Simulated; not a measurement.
**One shape, several levels: NClO (nitrosyl chloride)**

We compute a comparison of 6 runs (UHF/STO-3G, B2PLYP/STO-3G, r2SCAN/STO-3G, r2SCAN0/STO-3G, BCCD(T)/STO-3G, CCSD(T)/STO-3G) of NClO (nitrosyl chloride). 

The calculation is run with an electronic-structure code.

50 further runs of the same task are left out: 5 that didn't finish, 45 set aside as unsound or not needed.

**What is known from experiment.**

Nitrosyl chloride is a bent triatomic molecule in which nitrogen is the central atom, bonded to oxygen and to chlorine. The properties below refer to the gas and are compiled values from reference works.

The Cl–N–O angle is 113.3° in the r0 structure, which is an effective geometry for the ground vibrational level [6]. The rotational constants of that level are A0 = 2.849 cm⁻¹, B0 = 0.191 cm⁻¹ and C0 = 0.179 cm⁻¹ [6]. Since B0 and C0 differ by only 0.012 cm⁻¹ while A0 is some fifteen times larger, the molecule is a near-prolate asymmetric top. Its total dipole moment is 1.9 D [5], and its first ionisation energy is 10.87 ± 0.01 eV [4].

The enthalpy of formation of the gas from the elements is 51.71 kJ/mol at 298.15 K [1]; a second work lists the standard value as 51.7 kJ/mol [3]. For the ideal gas at 0 K it is 12.83 ± 0.2 kcal/mol [2], or about 54 kJ/mol. The difference of about 2 kJ/mol between the two temperatures is in line with the heat contents involved, as the elements together take up slightly more heat on warming than the compound does. Zero-point motion makes the 0 K enthalpy higher, by roughly 0.7 kcal/mol, than the static energy difference between the molecule and its elements.

Sources

[1] a printed reference work, on standard thermodynamic data of inorganic substances
[2] a printed reference work, on enthalpies of formation of small gas molecules
[3] a printed reference work, on standard thermodynamic properties of inorganic substances
[4] a printed reference work, on gas-phase ionization energies and ion thermochemistry of chlorine compounds
[5] a printed reference work, on dielectric and surface properties of inorganic substances
[6] a printed reference work, on rotational constants and geometry of small molecules

The runs below aren't set against these values.

### Step 1. The system as given

The species is NClO (3 atoms), meant as a singlet with charge 0. SMILES: `O=NCl`. The Cl3–N2 distance was set to 2.916 Å, away from the relaxed value. At this shape a bond of the SMILES string is far longer than usual.

Bond lengths: O1–N2 1.127 Å. A long bond or contact: N2–Cl3 2.916 Å.

### Step 2. A single-point energy at UHF/STO-3G (run 1)

Contents of job.yaml:

```yaml
crystal:
  periodic: [false, false, false]
  atoms:
    - {symbol: O, position_ang: [1.552194, -1.107089, 0.734990]}
    - {symbol: N, position_ang: [0.604164, -1.368309, 0.185270]}
    - {symbol: Cl, position_ang: [-1.052130, 0.937900, -0.478040]}
basis:
  gaussian:
    orbitals: STO-3G
magnetization:
  spin_polarized: true
hamiltonian:
  xc: hf
accuracy: high
```

On the command line:

```
$ dft run job.yaml --threads 1 --pin off --max-ram 3480MiB --events-out events.jsonl --progress --plain --runs-dir runs
```

The log of the run:

```text
Warning: RAYON_NUM_THREADS=1 ignored (pool sized by the plan → 1); use --threads N
Functional definition: HF
  name "HF"
  exchange = exact_x
  correlation = 0
305 factors; integrals over basis functions are off by at most 3.2e-8 eV
mean field evaluation 1: about -15832.9880 eV, gradient 5.8e0 eV
mean field evaluation 2: about -15833.0035 eV, gradient 5.8e0 eV
mean field evaluation 4: about -15835.2043 eV, gradient 3.2e0 eV
mean field evaluation 8: about -15835.5074 eV, gradient 1.6e-1 eV
mean field evaluation 16: about -15835.5030 eV, gradient 3.0e-3 eV
mean field evaluation 32: about -15835.4699 eV, gradient 8.2e-1 eV
mean field evaluation 64: about -15838.7602 eV, gradient 6.6e-1 eV
mean field evaluation 96: about -15838.7262 eV, gradient 1.5e-1 eV
mean field evaluation 128: about -15838.6875 eV, gradient 5.5e-1 eV
mean field evaluation 160: about -15838.6509 eV, gradient 3.2e-1 eV
mean field evaluation 192: about -15838.6278 eV, gradient 3.2e0 eV
mean field evaluation 224: about -15838.6727 eV, gradient 6.8e-1 eV
mean field evaluation 256: about -15838.6803 eV, gradient 2.0e-1 eV
mean field evaluation 288: about -15838.7072 eV, gradient 2.7e-1 eV
mean field evaluation 320: about -15835.5030 eV, gradient 4.2e-3 eV
mean field -15838.79569727 eV, -582.0650059532 hartree, gradient 1.8e-8 eV, S^2 1.076295; 8 other end points of the search recorded, 0 dependent functions left out
reference -15838.79569727 eV, -582.0650059532 hartree; 16, 16 occupied and 3, 3 virtual orbitals, 305 factors
Total energy: -15838.79569727 eV, -582.0650059532 hartree
```

Wall time 0.58 s (1 thread of Arm Neoverse V1, shared host).

### Step 3. The energy at B2PLYP/STO-3G (run 2)

Contents of molecule.yaml:

```yaml
crystal:
  periodic: [false, false, false]
  atoms:
    - symbol: O
      position_ang: [1.552194, -1.107089, 0.734990]
    - symbol: "N"
      position_ang: [0.604164, -1.368309, 0.185270]
    - symbol: Cl
      position_ang: [-1.052130, 0.937900, -0.478040]
basis:
  gaussian:
    orbitals: STO-3G
total_charge: 0
hamiltonian:
  xc: {name: B2PLYP}
correlation:
  frozen_orbitals: {Cl: 5, "N": 1, O: 1}
accuracy: high
```

On the command line:

```
$ dft run molecule.yaml --threads 1 --pin off --max-ram 3480MiB --events-out events.jsonl --progress --plain --runs-dir runs
```

The log of the run, shortened:

```text
Warning: RAYON_NUM_THREADS=1 ignored (pool sized by the plan → 1); use --threads N
Functional definition: B2PLYP
  name "B2PLYP"
[...]
305 factors; integrals over basis functions are off by at most 3.2e-8 eV
[...]
mean field -15859.85499094 eV, -582.8389207214 hartree, gradient 3.0e-8 eV, S^2 0.000000; 2 other end points of the search recorded, 0 dependent functions left out; unrestricted orbitals would lower it
7 core orbitals not correlated: weight in the atoms' cores, before any rotation towards them, 1.000 or more for the frozen orbitals, at most 0.000 for the correlated occupied ones
reference -15859.85500544 eV, -582.8389212542 hartree; 9, 9 occupied and 3, 3 virtual orbitals, 305 factors
second order -8.74167450 eV of doubles, -0.00000000 eV of singles
Total energy: -15862.21525756 eV, -582.9256589196 hartree
```

Wall time 1.5 s (1 thread of Arm Neoverse V1, shared host).

Runs 3 to 5 aren't shown in full; the table further down has their settings and results.

### Step 4. A single-point energy at CCSD(T)/STO-3G (run 6)

Contents of molecule.yaml:

```yaml
crystal:
  periodic: [false, false, false]
  atoms:
    - {symbol: O, position_ang: [1.552194, -1.107089, 0.734990]}
    - {symbol: "N", position_ang: [0.604164, -1.368309, 0.185270]}
    - {symbol: Cl, position_ang: [-1.052130, 0.937900, -0.478040]}
basis:
  gaussian: {orbitals: STO-3G}
scf: {omitted_lower_state_checks: [cluster_reference, increment]}
correlation: {method: ccsd_t, frozen_orbitals: {Cl: 5, "N": 1, O: 1}}
accuracy: high
```

On the command line:

```
$ dft run molecule.yaml --threads 1 --pin off --max-ram 3480MiB --events-out events.jsonl --progress --plain --runs-dir runs
```

The log of the run:

```text
Warning: RAYON_NUM_THREADS=1 ignored (pool sized by the plan → 1); use --threads N
[... 12 lines left out ...]
7 core orbitals not correlated: weight in the atoms' cores, before any rotation towards them, 1.000 or more for the frozen orbitals, at most 0.000 for the correlated occupied ones
[... 38 lines left out ...]
WARN: these amplitudes may be one of several solutions (largest doubles amplitude 0.64, level shift 7.27 eV)
Total energy: -15842.46426116 eV, -582.1998231898 hartree
Checks for a lower state left out: cluster_reference, increment
```

It took 0.26 s on 1 thread of Arm Neoverse V1, shared host.

### Step 5. Overview of the runs

| run | level | frozen core orbitals | energy (Eh) | wall time |
| --- | --- | --- | --- | --- |
| 1 | UHF/STO-3G | – | -582.065006 | 0.58 s |
| 2 | B2PLYP/STO-3G | 7 | -582.925659 | 1.5 s |
| 3 | r2SCAN/STO-3G | – | -583.215872 | 5.4 s |
| 4 | r2SCAN0/STO-3G | – | -583.180425 | 2.6 s |
| 5 | BCCD(T)/STO-3G | 7 | -582.196873 | 0.32 s |
| 6 | CCSD(T)/STO-3G | 7 | -582.199823 | 0.26 s |

### Step 6. Summary of results

| quantity | value |
| --- | --- |
| run 6: total energy | -582.19982 Eh |
| run 6: correlation energy (7 core orbitals frozen) | -255.8 mEh |
| run 6: (T) correction | -23.67 mEh |
| run 6: T1 diagnostic | 0.056 |

Below the UHF energy at the same shape and in the same basis (STO-3G): BCCD(T) -131.9 mEh; CCSD(T) -134.8 mEh. Some of these start from another determinant than that one, so these aren't their correlation energies. Totals of different functionals can't be ranked against each other. In run 6 the T1 diagnostic is large, so a single reference may not serve. In runs 2, 5, 6 the log says that unrestricted orbitals would lower the reference, so the values rest on an unstable closed-shell determinant (other closed-shell runs at this shape may share the fault). In runs 1, 2, 3, 4, 5, 6 the basis is minimal, so the values are rough. Spin contamination of the reference: run 1 ⟨S²⟩ = 1.08. Where it is this large, the reference is a mixture of spin states, and values that rest on it are in doubt. All runs together took 11 s, the longest 5.4 s.
